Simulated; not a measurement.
**singlet [SiH3]+ at 6 levels**

Wanted: a comparison of 6 runs (PBE0/3-21G, SVWN5/3-21G, B2PLYP/6-31G*, PBE0/6-31G*, SVWN5/6-31G*, CCSDT(Q)/6-31G*) of singlet [SiH3]+. 

Program for the calculation: unnamed code.

53 further runs of the same task are left out: 53 set aside as unsound or not needed.

**What is known from experiment.**

The silyl radical is a pyramid of $C_{3v}$ symmetry with three Si–H bonds and an unpaired electron in a silicon orbital of mixed 3s and 3p character; the values below are compiled ones from reference works. The 3p part of that orbital appears in ESR of the radical isolated in krypton, where the $^{29}\mathrm{Si}$ anisotropic coupling constant $B$ has a magnitude of $24$ G [5]. The isotropic $^{1}\mathrm{H}$ coupling of the matrix-trapped radical is $8.1$ G [6]. In krypton the radical rotates, and the observed $g_\perp = 2.005$ and $g_\parallel = 2.007$ [5] are motional averages, not the principal values of a fixed molecule.

The pyramid inverts through a planar form, and its umbrella mode $\nu_2$ ($A_1$) lies at $727.9\ \mathrm{cm^{-1}}$ in the gas [4]. This is an anharmonic interval in a double-well potential, so a harmonic frequency computed at the pyramidal minimum should lie above it.

For the energy of the bonds, the enthalpy of formation of the gas at $298$ K is given as $205.4 \pm 13$ kJ/mol [1] and as $200.4 \pm 2.5$ kJ/mol [2], which agree within their uncertainties. The $\mathrm{H_2Si{-}H}$ dissociation energy is listed as $268$ kJ/mol [3], which is low against the usual value of about $290$ kJ/mol and is doubtful as a benchmark. Adding an electron to the half-filled orbital releases $1.406$ eV, the electron affinity [3].

Sources

[1] a printed reference work, on heats of formation of free radicals
[2] a printed reference work, on enthalpies of formation of free radicals
[3] a printed reference work, on structure and properties of AH3 type molecules
[4] a printed reference work, on vibrational frequencies of pyramidal XH3 molecules
[5] a printed reference work, on ESR of matrix-isolated Group IV hydride radicals
[6] a printed reference work, on EPR hyperfine couplings of small inorganic radicals

The runs below aren't set against these values.

**1. The system as given**

The species is [SiH3]+ (4 atoms), meant as a singlet with charge +1. SMILES of the parent species: `[SiH3]`. The coordinates come from a PBE0-D4/def2-TZVP relaxation. That shape belongs to the parent species and isn't relaxed for this state.

Bond lengths: Si1–H2 1.486 Å, Si1–H3 1.486 Å, Si1–H4 1.486 Å. Angles: H2–Si1–H3 111.2°, H2–Si1–H4 111.2°, H3–Si1–H4 111.2°.

**2. A single-point energy at PBE0/3-21G (run 1)**

File input.yaml:

```yaml
crystal:
  periodic: [false, false, false]
  atoms:
    - symbol: Si
      position_ang: [0.293780, -0.026900, -0.164030]
    - symbol: H
      position_ang: [0.559150, 0.665300, 1.123900]
    - symbol: H
      position_ang: [-0.224040, -1.401650, 0.060130]
    - symbol: H
      position_ang: [-0.628890, 0.763250, -1.019990]
basis:
  gaussian:
    orbitals: 3-21G.json
total_charge: 1
hamiltonian:
  xc: pbe0
accuracy: high
```

The basis set 3-21G is read from a file made from the Basis Set Exchange's data (not shown).

Run with:

```
dft run input.yaml --threads 1 --pin off --max-ram 3480MiB --events-out events.jsonl --progress --plain --runs-dir runs
```

Standard output:

```text
Warning: RAYON_NUM_THREADS=1 ignored (pool sized by the plan → 1); use --threads N
Functional definition: PBE0
  name "PBE0"
  parameter a = 0.25
  parameter kappa = 0.804
  parameter beta = 0.06672455060314922
  exchange = (1 - a)*pbe_x(kappa = kappa, mu = beta*pi^2/3) + a*exact_x
  correlation = pbe_c(beta = beta)
377 factors; integrals over basis functions are off by at most 3.0e-9 eV
mean field evaluation 1: about -7869.8830 eV, gradient 6.9e0 eV
mean field evaluation 2: about -7870.0999 eV, gradient 2.0e0 eV
mean field evaluation 4: about -7870.1223 eV, gradient 1.8e-2 eV
mean field evaluation 8: about -7870.1076 eV, gradient 3.1e-4 eV
mean field -7870.10761727 eV, -289.2211203843 hartree, gradient 2.4e-8 eV, S^2 0.000000; 0 other end points of the search recorded, 0 dependent functions left out
reference -7870.10761906 eV, -289.2211204500 hartree; 8, 8 occupied and 11, 11 virtual orbitals, 377 factors
Total energy: -7870.10761906 eV, -289.2211204500 hartree
```

Run time: 0.6 s. Hardware: 1 thread of Arm Neoverse V1, shared host.

**3. A single-point energy at SVWN5/3-21G (run 2)**

File input.yaml:

```yaml
basis:
  gaussian: {orbitals: 3-21G.json}
crystal:
  periodic: [false, false, false]
  atoms:
    - {symbol: Si, position_ang: [0.293780, -0.026900, -0.164030]}
    - {symbol: H, position_ang: [0.559150, 0.665300, 1.123900]}
    - {symbol: H, position_ang: [-0.224040, -1.401650, 0.060130]}
    - {symbol: H, position_ang: [-0.628890, 0.763250, -1.019990]}
total_charge: 1
hamiltonian: {xc: {name: SVWN5}}
accuracy: high
```

The basis set 3-21G is read from a file made from the Basis Set Exchange's data (not shown).

Run with:

```
dft run input.yaml --threads 1 --pin off --max-ram 3480MiB --events-out events.jsonl --progress --plain --runs-dir runs
```

Standard output:

```text
Warning: RAYON_NUM_THREADS=1 ignored (pool sized by the plan → 1); use --threads N
Functional definition: SVWN5
  name "SVWN5"
  exchange = slater_x
  correlation = vwn5_c
377 factors; integrals over basis functions are off by at most 3.0e-9 eV
mean field evaluation 1: about -7840.4922 eV, gradient 1.1e1 eV
mean field evaluation 2: about -7840.9308 eV, gradient 4.8e0 eV
mean field evaluation 4: about -7841.0669 eV, gradient 2.4e-1 eV
mean field evaluation 8: about -7841.0475 eV, gradient 1.3e-3 eV
mean field evaluation 16: about -7841.0475 eV, gradient 1.1e-8 eV
mean field -7841.04754344 eV, -288.1531823683 hartree, gradient 1.1e-8 eV, S^2 0.000000; 0 other end points of the search recorded, 0 dependent functions left out
reference -7841.04754576 eV, -288.1531824538 hartree; 8, 8 occupied and 11, 11 virtual orbitals, 377 factors
Total energy: -7841.04754576 eV, -288.1531824538 hartree
```

Wall time 0.44 s (1 thread of Arm Neoverse V1, shared host).

Runs 3 to 4 aren't shown in full; the table further down has their settings and results.

**4. A single-point energy at SVWN5/6-31G(d) (spherical functions) (run 5)**

File run.yaml:

```yaml
crystal:
  periodic: [false, false, false]
  atoms:
    - {symbol: Si, position_ang: [0.293780, -0.026900, -0.164030]}
    - {symbol: H, position_ang: [0.559150, 0.665300, 1.123900]}
    - {symbol: H, position_ang: [-0.224040, -1.401650, 0.060130]}
    - {symbol: H, position_ang: [-0.628890, 0.763250, -1.019990]}
basis:
  gaussian: {orbitals: 6-31G_st_-spherical.json}
total_charge: 1
hamiltonian: {xc: {name: SVWN5}}
accuracy: high
```

The basis set 6-31G* is read from a file made from the Basis Set Exchange's data (not shown).

Run with:

```
dft run run.yaml --threads 1 --pin off --max-ram 3480MiB --events-out events.jsonl --progress --plain --runs-dir runs
```

Standard output:

```text
Warning: RAYON_NUM_THREADS=1 ignored (pool sized by the plan → 1); use --threads N
[... 4 set-up lines as earlier in the session ...]
454 factors; integrals over basis functions are off by at most 3.5e-9 eV
mean field evaluation 1: about -7881.4762 eV, gradient 1.4e1 eV
mean field evaluation 2: about -7882.0400 eV, gradient 9.9e0 eV
mean field evaluation 4: about -7882.4986 eV, gradient 3.5e-1 eV
mean field evaluation 8: about -7882.4910 eV, gradient 2.7e-3 eV
mean field evaluation 16: about -7882.4910 eV, gradient 9.7e-8 eV
mean field -7882.49102887 eV, -289.6762023666 hartree, gradient 9.7e-8 eV, S^2 0.000000; 0 other end points of the search recorded, 0 dependent functions left out
reference -7882.49103154 eV, -289.6762024648 hartree; 8, 8 occupied and 16, 16 virtual orbitals, 454 factors
Total energy: -7882.49103154 eV, -289.6762024648 hartree
```

Run time: 0.56 s. Hardware: 1 thread of Arm Neoverse V1, shared host.

**5. A single-point energy at CCSDT(Q)/6-31G(d) (spherical functions) (run 6)**

File run.yaml:

```yaml
basis:
  gaussian:
    orbitals: 6-31G_st_-spherical.json
crystal:
  periodic: [false, false, false]
  atoms:
    - {symbol: Si, position_ang: [0.293780, -0.026900, -0.164030]}
    - {symbol: H, position_ang: [0.559150, 0.665300, 1.123900]}
    - {symbol: H, position_ang: [-0.224040, -1.401650, 0.060130]}
    - {symbol: H, position_ang: [-0.628890, 0.763250, -1.019990]}
correlation:
  method: ccsdt_q
  frozen_orbitals: {H: 0, Si: 5}
scf:
  omitted_lower_state_checks: [cluster_reference, increment]
accuracy: high
magnetization:
  spin_polarized: false
  initial_magnetization: 0
total_charge: 1
```

The basis set 6-31G* is read from a file made from the Basis Set Exchange's data (not shown).

Run with:

```
dft run run.yaml --threads 1 --pin off --max-ram 3480MiB --events-out events.jsonl --progress --plain --runs-dir runs
```

Standard output:

```text
Warning: RAYON_NUM_THREADS=1 ignored (pool sized by the plan → 1); use --threads N
[... 11 lines left out ...]
5 core orbitals not correlated: weight in the atoms' cores, before any rotation towards them, 1.000 or more for the frozen orbitals, at most 0.000 for the correlated occupied ones
[... 24 lines left out ...]
Total energy: -7901.79473971 eV, -290.3856006554 hartree
Checks for a lower state left out: cluster_reference, increment
```

It took 0.56 s on 1 thread of Arm Neoverse V1, shared host.

**6. All runs side by side**

| run | level | frozen core orbitals | energy (Eh) | wall time |
| --- | --- | --- | --- | --- |
| 1 | PBE0/3-21G | – | -289.221120 | 0.6 s |
| 2 | SVWN5/3-21G | – | -288.153182 | 0.44 s |
| 3 | B2PLYP/6-31G* (spherical functions) | 5 | -290.743715 | 1.2 s |
| 4 | PBE0/6-31G* (spherical functions) | – | -290.750998 | 0.81 s |
| 5 | SVWN5/6-31G* (spherical functions) | – | -289.676202 | 0.56 s |
| 6 | CCSDT(Q)/6-31G* (spherical functions) | 5 | -290.385601 | 0.56 s |

**7. Outcome**

| quantity | value |
| --- | --- |
| run 6: total energy | -290.38560 Eh |
| run 6: correlation energy (5 core orbitals frozen) | -89.5 mEh |
| run 6: T1 diagnostic | 0.013 |

In words: Totals of different functionals can't be ranked against each other. All runs together took 4.1 s, the longest 1.2 s.
